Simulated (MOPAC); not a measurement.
# MNDO run of SnCl4 (tin tetrachloride)

What is the vertical ionisation energy of SnCl4 (tin tetrachloride) at MNDO? 

Program for the calculation: MOPAC 23.2.5.

2 further runs of the same task are left out: 2 set aside as unsound or not needed.

**What is known from experiment.**

Photoelectron spectroscopy of the gas gives a vertical ionisation energy of 12.13 ± 0.02 eV for the 1t₁ orbital, which is a chlorine lone-pair level by symmetry, and an adiabatic value of 11.88 ± 0.05 eV [1]. The vertical energies of the deeper 2t₂ and 2a₁ orbitals are 14.29 ± 0.01 and 17.36 ± 0.05 eV [1]. The vertical values correspond to a cation held at the geometry of the neutral molecule, the adiabatic one to a relaxed cation.

Vibrational spectroscopy of the gas places the symmetric stretch ν₁ (A₁) at 369.1 cm⁻¹ and the antisymmetric stretch ν₃ (F₂) at 408.2 cm⁻¹, with the bends ν₂ (E) at 95.2 cm⁻¹ and ν₄ (F₂) at 126.1 cm⁻¹ [4]. Anharmonicity puts observed stretching fundamentals slightly below harmonic wavenumbers. The choice of chlorine isotope matters more: only chlorine moves in ν₁, so replacing all ³⁵Cl by ³⁷Cl lowers it by about 10 cm⁻¹.

Gas-phase structural work gives an Sn–Cl bond length of 2.281 Å [2], which fixes the whole geometry of the tetrahedral molecule. Vibrational averaging tends to make a measured bond length slightly longer than the equilibrium distance found by minimising the energy.

Compiled thermochemistry gives a standard enthalpy of formation from the elements of −471.5 kJ/mol [3]. This refers to the gaseous molecule and not to the liquid, the usual form of the compound at room temperature, whose enthalpy of formation is more negative.

Sources

[1] a printed reference work, on photoelectron ionization energies of small inorganic molecules
[2] a printed reference work, on bond lengths and angles of gas-phase molecules
[3] a printed reference work, on standard thermochemical data of inorganic compounds
[4] a printed reference work, on vibrational frequencies of tetrahedral halogeno compounds

The runs below aren't set against these values.

## 1. The system as given

SnCl4 has 5 atoms, charge 0, and is taken as a singlet. SMILES: `[Cl][Sn]([Cl])([Cl])[Cl]`. The shape was relaxed beforehand at MNDO.

Bond lengths: Cl1–Sn2 2.284 Å, Sn2–Cl3 2.284 Å, Sn2–Cl4 2.284 Å, Sn2–Cl5 2.284 Å. Angles: Cl1–Sn2–Cl3 109.5°, Cl1–Sn2–Cl4 109.5°, Cl1–Sn2–Cl5 109.5°, Cl3–Sn2–Cl4 109.5°, Cl3–Sn2–Cl5 109.5°, Cl4–Sn2–Cl5 109.5°.

## 2. The harmonic vibrations at MNDO

Contents of job.mop:

```
force thermo(200,600,200) singlet mndo aux(precision=6) threads=1
frequencies of Cl4Sn
[Cl][Sn]([Cl])([Cl])[Cl]
Cl    -1.107866 +1    -0.151020 +1     1.994351 +1
Sn    -0.009766 +1     0.001982 +1    -0.002330 +1
Cl     1.885574 +1    -1.270024 +1     0.072357 +1
Cl    -1.366718 +1    -0.752365 +1    -1.677246 +1
Cl     0.549751 +1     2.180496 +1    -0.398557 +1
```

Command:

```bash
$ mopac job.mop
```

job.out:

```text
MOPAC v23.2.5
MNDO CALCULATION RESULTS

 *  MNDO       - The MNDO Hamiltonian to be used
 *  SINGLET    - SPIN STATE DEFINED AS A SINGLET
 *  FORCE      - FORCE CALCULATION SPECIFIED
 *  THREADS=1  - MULTI-THREADING NOT USED
 *  AUX        - OUTPUT AUXILIARY INFORMATION
 *  THERMO     - THERMODYNAMIC QUANTITIES TO BE CALCULATED
force thermo(200,600,200) singlet mndo aux(precision=6) threads=1
 frequencies of Cl4Sn
 [Cl][Sn]([Cl])([Cl])[Cl]
   ATOM   CHEMICAL          X               Y               Z
  NUMBER   SYMBOL      (ANGSTROMS)     (ANGSTROMS)     (ANGSTROMS)

     1      Cl         -1.10786600  *  -0.15102000  *   1.99435100  *
     2      Sn         -0.00976600  *   0.00198200  *  -0.00233000  *
     3      Cl          1.88557400  *  -1.27002400  *   0.07235700  *
     4      Cl         -1.36671800  *  -0.75236500  *  -1.67724600  *
     5      Cl          0.54975100  *   2.18049600  *  -0.39855700  *

          CARTESIAN COORDINATES

    NO.       ATOM           X           Y           Z

     1        Cl         -1.1079     -0.1510      1.9944
     2        Sn         -0.0098      0.0020     -0.0023
     3        Cl          1.8856     -1.2700      0.0724
     4        Cl         -1.3667     -0.7524     -1.6772
     5        Cl          0.5498      2.1805     -0.3986

           Empirical Formula: Cl4 Sn  =     5 atoms

      MOLECULAR POINT GROUP   :   Td

 SINGLET STATE CALCULATION

      RHF CALCULATION, NO. OF DOUBLY OCCUPIED LEVELS = 16

          HEAT OF FORMATION =    -100.030533 KCALS/MOLE

          CARTESIAN COORDINATE DERIVATIVES

   NUMBER  ATOM         X            Y            Z

     1      Cl     -0.002496     0.007488     0.003083
     2      Sn      0.016011    -0.013033     0.004758
     3      Cl     -0.008491    -0.001646     0.013689
     4      Cl     -0.006003     0.017712    -0.013326
     5      Cl      0.000978    -0.010521    -0.008204

 DIPOLE           X         Y         Z       TOTAL
 POINT-CHG.     0.001    -0.001    -0.001     0.001
 HYBRID         0.000    -0.000    -0.000     0.000
 SUM            0.001    -0.001    -0.001     0.002

          GRADIENT NORM =   0.03859

          MOLECULAR WEIGHT =  260.50

          ROTATIONAL CONSTANTS IN CM(-1)

          A =    0.03419059   B =    0.03418616   C =    0.03418089

           PRINCIPAL MOMENTS OF INERTIA IN UNITS OF 10**(-40)*GRAM-CM**2

          A =      818.7267   B =      818.8329   C =      818.9591

          ORIENTATION OF MOLECULE IN FORCE CALCULATION

    NO.       ATOM         X         Y         Z

     1         Cl      -2.2838   -0.0001   -0.0001
     2         Sn       0.0000   -0.0001   -0.0001
     3         Cl       0.7608    2.1533   -0.0001
     4         Cl       0.7614   -1.0759    1.8650
     5         Cl       0.7614   -1.0772   -1.8645

    FIRST DERIVATIVES WILL BE USED IN THE CALCULATION OF SECOND DERIVATIVES

          ESTIMATED TIME TO COMPLETE CALCULATION =        0.00 SECONDS

    FOR POINT-GROUP Td   THERE ARE  24 UNIQUE SYMMETRY FUNCTIONS.

 STEP:   1 TIME =     0.00 SECS, INTEGRAL =      0.00 TIME LEFT: 172800.00
 STEP:   2 TIME =     0.00 SECS, INTEGRAL =      0.00 TIME LEFT: 172800.00
 STEP:   3 TIME =     0.00 SECS, INTEGRAL =      0.00 TIME LEFT: 172800.00
 STEP:   4 TIME =     0.00 SECS, INTEGRAL =      0.00 TIME LEFT: 172800.00
 STEP:   5 TIME =     0.00 SECS, INTEGRAL =      0.00 TIME LEFT: 172800.00
 STEP:   6 TIME =     0.00 SECS, INTEGRAL =      0.00 TIME LEFT: 172800.00
 STEP:   7                       INTEGRAL =      0.00 TIME LEFT: 172800.00
 STEP:   8                       INTEGRAL =      0.00 TIME LEFT: 172800.00
 STEP:   9                       INTEGRAL =      0.00 TIME LEFT: 172800.00
 STEP:  10                       INTEGRAL =      0.00 TIME LEFT: 172800.00
 STEP:  11                       INTEGRAL =      0.00 TIME LEFT: 172800.00
 STEP:  12                       INTEGRAL =      0.00 TIME LEFT: 172800.00
 STEP:  13                       INTEGRAL =      0.00 TIME LEFT: 172800.00
 STEP:  14                       INTEGRAL =      0.00 TIME LEFT: 172800.00
 STEP:  15                       INTEGRAL =      0.00 TIME LEFT: 172800.00

(To convert to Hartree/Bohr^2, multiply by (10^(-21) x N x a0^2)/(4.184 x 627.51) =  0.0642)

           FORCE MATRIX IN MILLIDYNES/ANGSTROM

                 Cl  1      Sn  2      Cl  3      Cl  4      Cl  5
 ------------------------------------------------------------------
    Cl    1   2.932371
    Sn    2   2.736569   6.948422
    Cl    3   0.124267   2.736903   2.932371
    Cl    4   0.124110   2.737252   0.124110   2.932371
    Cl    5   0.124146   2.736484   0.124146   0.124146   2.932371

          HEAT OF FORMATION =    -100.030533 KCALS/MOLE

          ZERO POINT ENERGY       3.231 KCAL/MOL

           NORMAL COORDINATE ANALYSIS (Total motion = 1 Angstrom)

   Root No.       1         2         3         4         5         6         7         8

                 1 E       1 E       1 T2      1 T2      1 T2      1 A1      2 T2      2 T2

                  99.3      99.3     123.8     123.8     123.8     387.3     434.3     434.3

           1   -0.0000    0.0000   -0.0332   -0.1159   -0.0685    0.2500    0.2127    0.3501
           2    0.2456   -0.0467    0.1392   -0.1315    0.1539    0.0000   -0.0009    0.0005
           3    0.0467    0.2456    0.1939    0.0320   -0.1473    0.0000    0.0001   -0.0002
           4    0.0000    0.0000   -0.0337   -0.1174   -0.0694   -0.0000   -0.0843   -0.1388
           5   -0.0000    0.0000   -0.0796    0.0751   -0.0880    0.0000   -0.1450    0.0781
           6    0.0000   -0.0000   -0.1109   -0.0183    0.0842    0.0000    0.0138   -0.0275
           7   -0.2315    0.0441   -0.0197    0.2343    0.0247   -0.0833    0.1384   -0.0239
           8    0.0818   -0.0157   -0.0832   -0.0496   -0.1198   -0.2357    0.3921   -0.0648
           9   -0.0468   -0.2456    0.1939    0.0320   -0.1472    0.0000    0.0000   -0.0002
          10    0.0776   -0.2226    0.0003    0.1238    0.2008   -0.0833   -0.0439    0.0881
          11   -0.1908   -0.1106    0.2220   -0.0161    0.0416    0.1178    0.0604   -0.1252
          12   -0.1417    0.0270    0.0503   -0.1680    0.0473   -0.2042   -0.1062    0.2177
          13    0.1540    0.1784    0.1654    0.1510    0.0754   -0.0834   -0.0250    0.0503
          14   -0.1366    0.1730   -0.0116   -0.0544    0.2189    0.1179    0.0338   -0.0719
          15    0.1418   -0.0271   -0.0670    0.1652   -0.0347    0.2041    0.0600   -0.1254

   Root No.       9

                 2 T2

                 434.3

           1   -0.0483
           2   -0.0002
           3   -0.0011
           4    0.0191
           5   -0.0278
           6   -0.1755
           7    0.0168
           8    0.0470
           9   -0.0011
          10    0.1045
          11   -0.1477
          12    0.2547
          13   -0.1371
          14    0.1940
          15    0.3350

           MASS-WEIGHTED COORDINATE ANALYSIS (NORMAL COORDINATES)

   Root No.       1         2         3         4         5         6         7         8

                 1 E       1 E       1 T2      1 T2      1 T2      1 A1      2 T2      2 T2

                  99.3      99.3     123.8     123.8     123.8     387.3     434.3     434.3

           1   -0.0001    0.0000   -0.0458    0.2275   -0.1491    0.5000    0.3669    0.6306
           2    0.4895   -0.1019   -0.3964    0.0966    0.2692    0.0001   -0.0015    0.0009
           3    0.1019    0.4895   -0.2742   -0.2589   -0.3109    0.0000    0.0001   -0.0003
           4    0.0000    0.0000   -0.0850    0.4218   -0.2764   -0.0000   -0.2660   -0.4574
           5   -0.0000    0.0000    0.4147   -0.1010   -0.2816    0.0000   -0.4586    0.2572
           6    0.0000   -0.0000    0.2869    0.2709    0.3253    0.0000    0.0429   -0.0870
           7   -0.4615    0.0962    0.2619   -0.3806    0.0859   -0.1666    0.2390   -0.0430
           8    0.1631   -0.0342    0.1148    0.1603   -0.2351   -0.4714    0.6774   -0.1166
           9   -0.1021   -0.4895   -0.2743   -0.2590   -0.3107    0.0001    0.0000   -0.0003
          10    0.1475   -0.4477    0.0865   -0.1990    0.4168   -0.1667   -0.0757    0.1574
          11   -0.3853   -0.2146   -0.4039   -0.1919    0.0535    0.2356    0.1042   -0.2236
          12   -0.2825    0.0590   -0.2613    0.2410    0.0630   -0.4083   -0.1832    0.3888
          13    0.3140    0.3515   -0.1471   -0.4196    0.1521   -0.1667   -0.0435    0.0919
          14   -0.2673    0.3506   -0.0733    0.1198    0.4277    0.2358    0.0589   -0.1313
          15    0.2827   -0.0590    0.2850   -0.2188   -0.0364    0.4082    0.1045   -0.2290

   Root No.       9

                 2 T2

                 434.3

           1   -0.0748
           2   -0.0003
           3   -0.0017
           4    0.0543
           5   -0.0804
           6   -0.5230
           7    0.0267
           8    0.0748
           9   -0.0017
          10    0.1712
          11   -0.2419
          12    0.4171
          13   -0.2223
          14    0.3145
          15    0.5432

          DESCRIPTION OF VIBRATIONS

 VIBRATION          2    1E          ATOM PAIR     ENERGY CONTRIBUTION    RADIAL
 FREQUENCY            99.32         Sn2 -- Cl3         +25.0% ( 39.4%)      0.0%
 TRANSITION DIPOLE   0.0000         Cl1 -- Sn2         +25.0% ( 39.4%)      0.0%
 TRAVEL (Ang.)       0.2768         Sn2 -- Cl4         +25.0% ( 39.4%)      0.0%
 REDUCED MASS        8.8633         Sn2 -- Cl5         +25.0% ( 39.4%)      0.0%
 EFFECTIVE MASS     35.4530
 FORCE CONSTANT      0.0515

 VIBRATION          5    1T2         ATOM PAIR     ENERGY CONTRIBUTION    RADIAL
 FREQUENCY           123.81         Sn2 -- Cl5         +28.2% (101.6%)      1.3%
 TRANSITION DIPOLE   2.0863         Cl1 -- Sn2         +25.9% ( 97.5%)      2.2%
 TRAVEL (Ang.)       0.2043         Sn2 -- Cl4         +24.4% ( 94.6%)      3.0%
 REDUCED MASS       12.9925         Sn2 -- Cl3         +21.4% ( 88.6%)      5.0%
 EFFECTIVE MASS     74.7224
 FORCE CONSTANT      0.1173

 VIBRATION          6    1A1         ATOM PAIR     ENERGY CONTRIBUTION    RADIAL
 FREQUENCY           387.34         Sn2 -- Cl3         +25.0% ( 48.3%)    100.0%
 TRANSITION DIPOLE   0.0000         Cl1 -- Sn2         +25.0% ( 48.3%)    100.0%
 TRAVEL (Ang.)       0.1401         Sn2 -- Cl4         +25.0% ( 48.3%)    100.0%
 REDUCED MASS        8.8633         Sn2 -- Cl5         +25.0% ( 48.3%)    100.0%
 EFFECTIVE MASS     35.4530
 FORCE CONSTANT      0.7835

 VIBRATION          9    2T2         ATOM PAIR     ENERGY CONTRIBUTION    RADIAL
 FREQUENCY           434.33         Sn2 -- Cl5         +51.9% ( 81.2%)     96.4%
 TRANSITION DIPOLE   2.9306         Sn2 -- Cl4         +33.4% ( 65.1%)     84.4%
 TRAVEL (Ang.)       0.0906         Sn2 -- Cl3          +7.4% ( 30.7%)      6.3%
 REDUCED MASS       18.9016         Cl1 -- Sn2          +7.3% ( 30.5%)      5.7%
 EFFECTIVE MASS     54.1965
 FORCE CONSTANT      2.1008

      SYMMETRY NUMBER FOR POINT-GROUP Td  = 12

          SYSTEM IS A GROUND STATE

 [Cl][Sn]([Cl])([Cl])[Cl]
 frequencies of Cl4Sn

          MOLECULE IS NOT LINEAR

          THERE ARE  9 GENUINE VIBRATIONS IN THIS SYSTEM
          THIS THERMODYNAMICS CALCULATION IS LIMITED TO
          MOLECULES WHICH HAVE NO INTERNAL ROTATIONS

                    CALCULATED THERMODYNAMIC PROPERTIES
                                          *
   TEMP. (K)   PARTITION FUNCTION   H.O.F.    ENTHALPY  HEAT CAPACITY ENTROPY
                                   KCAL/MOL   CAL/MOLE    CAL/K/MOL  CAL/K/MOL

 298.00  VIB.     0.1325D+03                  2944.5805    15.3679    19.5918
         ROT.     0.6966D+05                   888.2803     2.9808    25.1408
         INT.     0.9229D+07                  3832.8608    18.3487    44.7326
         TRA.     0.4065D+28                  1480.4672     4.9680    42.5697
         TOT.                     -100.031    5313.3279    23.3167    87.3023

 200.00  VIB.     0.2282D+02                  1527.6168    13.2714    13.8536
         ROT.     0.3830D+05                   596.1613     2.9808    23.9521
         INT.     0.8741D+06                  2123.7781    16.2522    37.8057
         TRA.     0.2235D+28                   993.6021     4.9680    40.5886
         TOT.                     -102.226    3117.3802    21.2202    78.3943

 400.00  VIB.     0.6433D+03                  4569.6463    16.3750    24.2745
         ROT.     0.1083D+06                  1192.3226     2.9808    26.0182
         INT.     0.6968D+08                  5761.9688    19.3558    50.2927
         TRA.     0.6321D+28                  1987.2043     4.9680    44.0322
         TOT.                      -97.595    7749.1731    24.3238    94.3249

 600.00  VIB.     0.8014D+04                  7939.1457    17.1747    31.0947
         ROT.     0.1990D+06                  1788.4838     2.9808    27.2268
         INT.     0.1595D+10                  9727.6296    20.1555    58.3216
         TRA.     0.1161D+29                  2980.8064     4.9680    46.0465
         TOT.                      -92.635   12708.4359    25.1235   104.3681

   *: NOTE: HEATS OF FORMATION ARE RELATIVE TO THE
            ELEMENTS IN THEIR STANDARD STATE AT 298K
              (=  Standard Enthalpy of Formation).

            Hvib:  Zero-point energy is not included.
                   frequencies of less than zero cm-1 are not included.
            Hrot = (3/2)RT
            Htra = (3/2)RT + pV = (5/2)RT

            Heat capacity is Cp, not Cv

           FORCE CONSTANT IN CARTESIAN COORDINATES (Millidynes/A)

    ATOM   CHEMICAL       X               Y               Z
   NUMBER   SYMBOL  FORCE CONSTANT  FORCE CONSTANT  FORCE CONSTANT

      1      Cl        2.927081        0.128156        0.128156
      2      Sn        4.012292        4.012292        4.012292
      3      Cl        0.438943        2.616294        0.128157
      4      Cl        0.439274        0.749357        1.994762
      5      Cl        0.439227        0.750717        1.993449

 *                    *
 * JOB ENDED NORMALLY *
 *                    *

 TOTAL JOB TIME:             0.02 SECONDS

 == MOPAC DONE ==
```

Run time: 0.04 s. Hardware: 1 thread of Intel Xeon 6975P-C (Granite Rapids), shared host.

(Continued in part 2 of 2.)
